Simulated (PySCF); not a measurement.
# GeH₃Br: NMR shifts at several levels of theory

How much do the NMR shifts of GeH₃Br (`[GeH3][Br]`) depend on the level of theory, and what does each level cost?

The runs use PySCF 2.14.0, with density-fitted response routines of our own; the level of theory stands in each step. All values are computed, except where a source is named. Atoms count from 0, in the outputs and in this text.

**What is known from experiment.**

The values concern the free molecule in the gas phase, which has $C_{3v}$ symmetry and therefore three $a_1$ and three doubly degenerate $e$ fundamentals. A reference work on vibrational spectroscopy gives all six. The Ge–H stretches are at $2116\ \mathrm{cm^{-1}}$ ($\nu_1$, $a_1$) and $2127.0\ \mathrm{cm^{-1}}$ ($\nu_4$, $e$) [1]. The GeH$_3$ deformations follow at $833\ \mathrm{cm^{-1}}$ ($\nu_2$, $a_1$) and $871.4\ \mathrm{cm^{-1}}$ ($\nu_5$, $e$), and the GeH$_3$ rock at $578.1\ \mathrm{cm^{-1}}$ ($\nu_6$, $e$) [1]. The Ge–Br stretch is the lowest, at $305\ \mathrm{cm^{-1}}$ ($\nu_3$, $a_1$) [1]. These are observed fundamentals, not harmonic wavenumbers. The difference matters most for the two Ge–H stretches, where anharmonicity places the fundamental below the harmonic value by some tens of $\mathrm{cm^{-1}}$, more than the separation between the two modes.

For the Ge–Br bond length, one reference work gives $2.297\ \mathrm{Å}$ [2], and another gives $2.299\ \mathrm{Å}$, from microwave and infrared spectroscopy [3]. The two compiled values differ by only $0.002\ \mathrm{Å}$. They serve to check a calculated bond length to about a hundredth of an ångström, but not to decide between methods whose results differ by a few thousandths.

Sources

[1] a printed reference work, on vibrational frequencies of small polyatomic molecules
[2] a printed reference work, on bond lengths, covalent radii and electronegativity differences
[3] a printed reference work, on gas-phase molecular structures, bond lengths and angles

This is context; the session makes no direct comparison.

## (1) The starting structure

5 atoms, charge 0, multiplicity 1; geometry from: GFN2-xTB.

Bonds of the start (Å): Ge0–Br1 2.26, Ge0–H2 1.50, Ge0–H3 1.50, Ge0–H4 1.50.

## (2) Geometry optimisation at PBE0-D3(BJ)/def2-SVP

What the job is given:

```
{"job": {"xc": "PBE0", "basis": "def2-SVP", "d3": "d3bj", "grid": 1, "kind": "geom"}, "charge": 0, "multiplicity": 1}
Ge    -0.180870     0.010980    -0.008990
Br     2.074530    -0.112680     0.023610
H     -0.544170     1.424220    -0.354110
H     -0.668310    -0.366200     1.356680
H     -0.663940    -0.950620    -1.051560
```

Run with:

```sh
$ OMP_NUM_THREADS=1 python probes_run.py task.json out
```

One launch serves the whole session: the jobs run in the order shown.

Log:

```text
step   0  E = -4651.85490783  max force = 0.016977
step   1  E = -4651.85700526  max force = 0.001771
step   2  E = -4651.85704600  max force = 0.000444
step   3  E = -4651.85704767  max force = 0.000095
optimisation converged
```

It took 15 s on 1 thread of Arm Neoverse N1, shared host; peak memory 0.33 GiB.

Step by step:

```
step  energy from step 0 (eV)  largest force component (eV/Å)
   0                   0.0000                          0.8730
   1                  -0.0571                          0.0911
   2                  -0.0582                          0.0228
   3                  -0.0582                          0.0049
```

Distances of close pairs at the start and the end, largest changes first:

```
   bond  before (Å)  after (Å)  change (Å)
Ge0–Br1       2.259      2.312      +0.053
 Ge0–H4       1.498      1.534      +0.036
 Ge0–H3       1.498      1.534      +0.036
 Ge0–H2       1.499      1.534      +0.035
```

The next job starts from the end point, and lists it.

```
                         at the end point                 value
  point group (found at 0.08 Å tolerance)                   C3v
rotational constants (GHz, main isotopes)  77.991, 2.347, 2.347
                        dipole moment (D)                  1.89
```

## (3) Nuclear shieldings: PBE0/cc-pVTZ

What the job is given:

```
{"job": {"kind": "nmr", "xc": "PBE0", "basis": "cc-pVTZ", "pop": true}, "charge": 0, "multiplicity": 1}
Ge    -0.183112     0.013076    -0.010633
Br     2.124011    -0.128746     0.033086
H     -0.550521     1.460125    -0.364628
H     -0.690465    -0.369466     1.385773
H     -0.682673    -0.969289    -1.077967
```

Level: GIAO PBE0/cc-pVTZ NMR shielding, non-relativistic, gas phase.

Log:

```text
coarse grid: 22168 points
cycle   1  E = -4652.4873670698  dE = -1.650e+00  |g| = 4.566e-01  |ddm| = 3.630e+00
cycle   2  E = -4652.4808174697  dE =  6.550e-03  |g| = 4.712e-01  |ddm| = 1.003e+00
cycle   3  E = -4652.5145817050  dE = -3.376e-02  |g| = 5.745e-02  |ddm| = 5.306e-01
cycle   4  E = -4652.5151077119  dE = -5.260e-04  |g| = 8.205e-03  |ddm| = 6.287e-02
cycle   5  E = -4652.5151232650  dE = -1.555e-05  |g| = 2.693e-03  |ddm| = 1.667e-02
cycle   6  E = -4652.5151256653  dE = -2.400e-06  |g| = 2.459e-04  |ddm| = 5.334e-03
final grid: 42232 points
cycle   7  E = -4652.5150923944  dE = -8.621e-09  |g| = 2.258e-04  |ddm| = 9.379e-04
cycle   8  E = -4652.5150923953  dE = -9.450e-10  |g| = 2.396e-04  |ddm| = 6.242e-04
cycle   9  E = -4652.5150924071  dE = -1.179e-08  |g| = 2.002e-05  |ddm| = 2.921e-04
cycle  10  E = -4652.5150924072  dE = -8.549e-11  |g| = 4.068e-06  |ddm| = 2.696e-05
converged SCF energy = -4652.5150924072

GIAO shielding tensors (ppm)
atom      isotropic    diamagn.    paramagn.     s11        s22        s33       span
  0 Ge    1526.223    2753.227   -1227.004   1448.329   1449.547   1680.792    232.462
  1 Br    2849.118    3121.424    -272.306   2804.374   2805.301   2937.680    133.306
  2 H       26.128      27.485      -1.356     19.013     21.825     37.547     18.533
  3 H       26.127      27.495      -1.368     18.996     21.839     37.547     18.551
  4 H       26.128      27.489      -1.361     19.003     21.834     37.548     18.545
```

Run time: 16 s. Hardware: 1 thread of Arm Neoverse N1, shared host; peak memory 0.61 GiB.

The references, computed at this level on geometries of the same kind, shield at (ppm): ¹H TMS 31.29, ⁷³Ge GeMe4 1415, ⁷⁹Br HBr 2618. Their shielding less the atom's gives the shift. The references are single molecules in the gas phase. Atoms listed in one row are averaged.

```
     atoms                           environment  σ (ppm)  δ (ppm)
H2, H3, H4  hydrogen on a germanium bonded to Br    26.13     5.16
       Ge0           germanium bonded to Br, 3 H     1526     -111
       Br1                  bromine bonded to Ge     2849     -231
```

The run also stored atomic charges by several schemes (e):

```
atoms  Mulliken    IAO  Hirshfeld  ESP fit
  Ge0      0.38   0.49       0.31     0.04
  Br1     -0.24  -0.27      -0.15    -0.15
```

Mayer bond orders: Ge0–Br1 1.05.

## (4) NMR shieldings: PBE0/aug-cc-pVDZ

What the job is given:

```
{"job": {"kind": "nmr", "xc": "PBE0", "basis": "aug-cc-pVDZ", "pop": true}, "charge": 0, "multiplicity": 1}
Ge    -0.183112     0.013076    -0.010633
Br     2.124011    -0.128746     0.033086
H     -0.550521     1.460125    -0.364628
H     -0.690465    -0.369466     1.385773
H     -0.682673    -0.969289    -1.077967
```

Method: GIAO PBE0/aug-cc-pVDZ NMR shielding, non-relativistic, gas phase.

Log:

```text
coarse grid: 22168 points
cycle   1  E = -4652.3555712490  dE = -1.635e+00  |g| = 2.331e-01  |ddm| = 3.857e+00
cycle   2  E = -4652.3518986064  dE =  3.673e-03  |g| = 2.522e-01  |ddm| = 1.352e+00
cycle   3  E = -4652.3715431766  dE = -1.964e-02  |g| = 2.211e-02  |ddm| = 6.897e-01
cycle   4  E = -4652.3716722953  dE = -1.291e-04  |g| = 4.173e-03  |ddm| = 5.812e-02
cycle   5  E = -4652.3716773588  dE = -5.063e-06  |g| = 5.591e-04  |ddm| = 1.364e-02
final grid: 42232 points
cycle   6  E = -4652.3716422077  dE = -1.444e-08  |g| = 5.716e-04  |ddm| = 3.557e-03
cycle   7  E = -4652.3716421812  dE =  2.646e-08  |g| = 6.493e-04  |ddm| = 2.937e-03
cycle   8  E = -4652.3716423213  dE = -1.401e-07  |g| = 4.181e-05  |ddm| = 1.600e-03
cycle   9  E = -4652.3716423217  dE = -3.856e-10  |g| = 3.728e-06  |ddm| = 1.281e-04
converged SCF energy = -4652.3716423217

GIAO shielding tensors (ppm)
atom      isotropic    diamagn.    paramagn.     s11        s22        s33       span
  0 Ge    1669.907    2757.396   -1087.489   1596.049   1597.057   1816.614    220.565
  1 Br    2864.267    3124.635    -260.368   2819.417   2820.371   2953.013    133.596
  2 H       26.010      27.058      -1.047     18.804     21.725     37.502     18.697
  3 H       26.010      27.072      -1.062     18.787     21.740     37.502     18.715
  4 H       26.011      27.062      -1.051     18.794     21.735     37.503     18.709
```

Run time: 11 s. Hardware: 1 thread of Arm Neoverse N1, shared host; peak memory 0.48 GiB.

In short: δ Ge0 -156, Br1 -221, H2 5.38 ppm (means over like atoms).

## (5) Nuclear shieldings: PBE0/pcSseg-0

What the job is given:

```
{"job": {"kind": "nmr", "xc": "PBE0", "basis": "pcSseg-0", "pop": true}, "charge": 0, "multiplicity": 1}
Ge    -0.183112     0.013076    -0.010633
Br     2.124011    -0.128746     0.033086
H     -0.550521     1.460125    -0.364628
H     -0.690465    -0.369466     1.385773
H     -0.682673    -0.969289    -1.077967
```

Method: GIAO PBE0/pcSseg-0 NMR shielding, non-relativistic, gas phase.

Log:

```text
coarse grid: 22168 points
cycle   1  E = -4647.1187403184  dE = -2.807e+00  |g| = 2.848e-01  |ddm| = 2.152e+00
cycle   2  E = -4647.1211518922  dE = -2.412e-03  |g| = 2.331e-01  |ddm| = 9.176e-01
cycle   3  E = -4647.1395640063  dE = -1.841e-02  |g| = 3.795e-02  |ddm| = 5.123e-01
cycle   4  E = -4647.1399229827  dE = -3.590e-04  |g| = 4.260e-03  |ddm| = 6.851e-02
cycle   5  E = -4647.1399276101  dE = -4.627e-06  |g| = 4.457e-04  |ddm| = 8.523e-03
final grid: 42232 points
cycle   6  E = -4647.1399232927  dE = -4.667e-08  |g| = 3.298e-04  |ddm| = 1.584e-03
cycle   7  E = -4647.1399233051  dE = -1.241e-08  |g| = 2.648e-04  |ddm| = 1.182e-03
cycle   8  E = -4647.1399233261  dE = -2.103e-08  |g| = 2.866e-05  |ddm| = 5.385e-04
cycle   9  E = -4647.1399233264  dE = -2.319e-10  |g| = 1.694e-06  |ddm| = 4.906e-05
converged SCF energy = -4647.1399233264

GIAO shielding tensors (ppm)
atom      isotropic    diamagn.    paramagn.     s11        s22        s33       span
  0 Ge    1652.066    2750.422   -1098.357   1562.808   1564.198   1829.191    266.383
  1 Br    3006.496    3118.075    -111.579   2841.329   3088.554   3089.605    248.276
  2 H       27.675      28.312      -0.637     20.573     23.530     38.923     18.350
  3 H       27.674      28.320      -0.646     20.554     23.541     38.927     18.373
  4 H       27.675      28.317      -0.642     20.561     23.537     38.927     18.366
```

Wall time 4.6 s (1 thread of Arm Neoverse N1, shared host); peak memory 0.43 GiB.

In short: δ Ge0 -104, Br1 -448, H2 5.16 ppm (means over like atoms).

## (6) Nuclear shieldings: PBE0/pcSseg-3

What the job is given:

```
{"job": {"kind": "nmr", "xc": "PBE0", "basis": "pcSseg-3", "pop": true}, "charge": 0, "multiplicity": 1}
Ge    -0.183112     0.013076    -0.010633
Br     2.124011    -0.128746     0.033086
H     -0.550521     1.460125    -0.364628
H     -0.690465    -0.369466     1.385773
H     -0.682673    -0.969289    -1.077967
```

Method: GIAO PBE0/pcSseg-3 NMR shielding, non-relativistic, gas phase.

Log:

```text
coarse grid: 22168 points
cycle   1  E = -4652.4791537612  dE = -2.037e+00  |g| = 1.346e+00  |ddm| = 2.074e+00
cycle   2  E = -4652.4519450294  dE =  2.721e-02  |g| = 1.274e+00  |ddm| = 5.419e-01
cycle   3  E = -4652.5329267701  dE = -8.098e-02  |g| = 2.658e-01  |ddm| = 3.479e-01
cycle   4  E = -4652.5368576503  dE = -3.931e-03  |g| = 6.224e-02  |ddm| = 6.678e-02
cycle   5  E = -4652.5370040092  dE = -1.464e-04  |g| = 5.491e-03  |ddm| = 1.482e-02
cycle   6  E = -4652.5370086666  dE = -4.657e-06  |g| = 1.661e-03  |ddm| = 5.236e-03
final grid: 42232 points
cycle   7  E = -4652.5369581117  dE =  2.757e-07  |g| = 2.530e-03  |ddm| = 3.322e-03
cycle   8  E = -4652.5369574122  dE =  6.996e-07  |g| = 3.758e-03  |ddm| = 3.319e-03
cycle   9  E = -4652.5369591621  dE = -1.750e-06  |g| = 2.585e-04  |ddm| = 1.651e-03
cycle  10  E = -4652.5369591758  dE = -1.365e-08  |g| = 5.158e-05  |ddm| = 1.719e-04
cycle  11  E = -4652.5369591761  dE = -2.592e-10  |g| = 1.116e-06  |ddm| = 2.321e-05
converged SCF energy = -4652.5369591761

GIAO shielding tensors (ppm)
atom      isotropic    diamagn.    paramagn.     s11        s22        s33       span
  0 Ge    1460.659    2753.612   -1292.953   1379.339   1380.630   1622.006    242.667
  1 Br    2838.790    3122.843    -284.053   2791.887   2792.779   2931.704    139.817
  2 H       26.044      27.359      -1.316     18.908     21.762     37.461     18.554
  3 H       26.042      27.370      -1.328     18.890     21.776     37.461     18.571
  4 H       26.044      27.364      -1.321     18.897     21.771     37.462     18.565
```

Run time: 54 s. Hardware: 1 thread of Arm Neoverse N1, shared host; peak memory 1 GiB.

This run: δ Ge0 -123, Br1 -245, H2 5.13 ppm (means over like atoms).

## (7) Comparing the runs: NMR shifts

Shifts (ppm), means over like atoms, with basis size and wall time:

```
             run    H2   Ge0   Br1  functions   time
    PBE0/cc-pVTZ  5.16  -111  -231        128   16 s
PBE0/aug-cc-pVDZ  5.38  -156  -221         99   11 s
   PBE0/pcSseg-0  5.16  -104  -448         56  4.6 s
   PBE0/pcSseg-3  5.13  -123  -245        281   54 s
```

## (8) Results

```
                                                             quantity                  value
                                                          point group                    C3v
                                 rotational constants (main isotopes)  77.99, 2.35, 2.35 GHz
¹H shifts against TMS (PBE0/cc-pVTZ, means over atoms taken as alike)               5.16 ppm
                             ⁷³Ge shifts against GeMe4 (PBE0/cc-pVTZ)               -111 ppm
                               ⁷⁹Br shifts against HBr (PBE0/cc-pVTZ)               -231 ppm
                                            range of the shift of Br1       -448 to -221 ppm
```

What this shows: Single values in the summary come from the first run of each kind that ended normally (PBE0/cc-pVTZ), which need not be the best level. The optimisation took 3 steps and gained 0.058 eV; among the close pairs (by a distance rule), Ge0–Br1 changed most, from 2.259 to 2.312 Å. No frequency check was run at this level, so the end point may be a saddle. At PBE0/cc-pVTZ: The largest span, 232 ppm, is at Ge0, where the paramagnetic term is -1227 ppm. Across the 4 runs the shift of Br1 moves most, between -448 (PBE0/pcSseg-0) and -221 ppm (PBE0/aug-cc-pVDZ). Part of that comes from the computed reference. Spin-orbit coupling is left out, which matters for shieldings and couplings at and beside the heavy atoms.
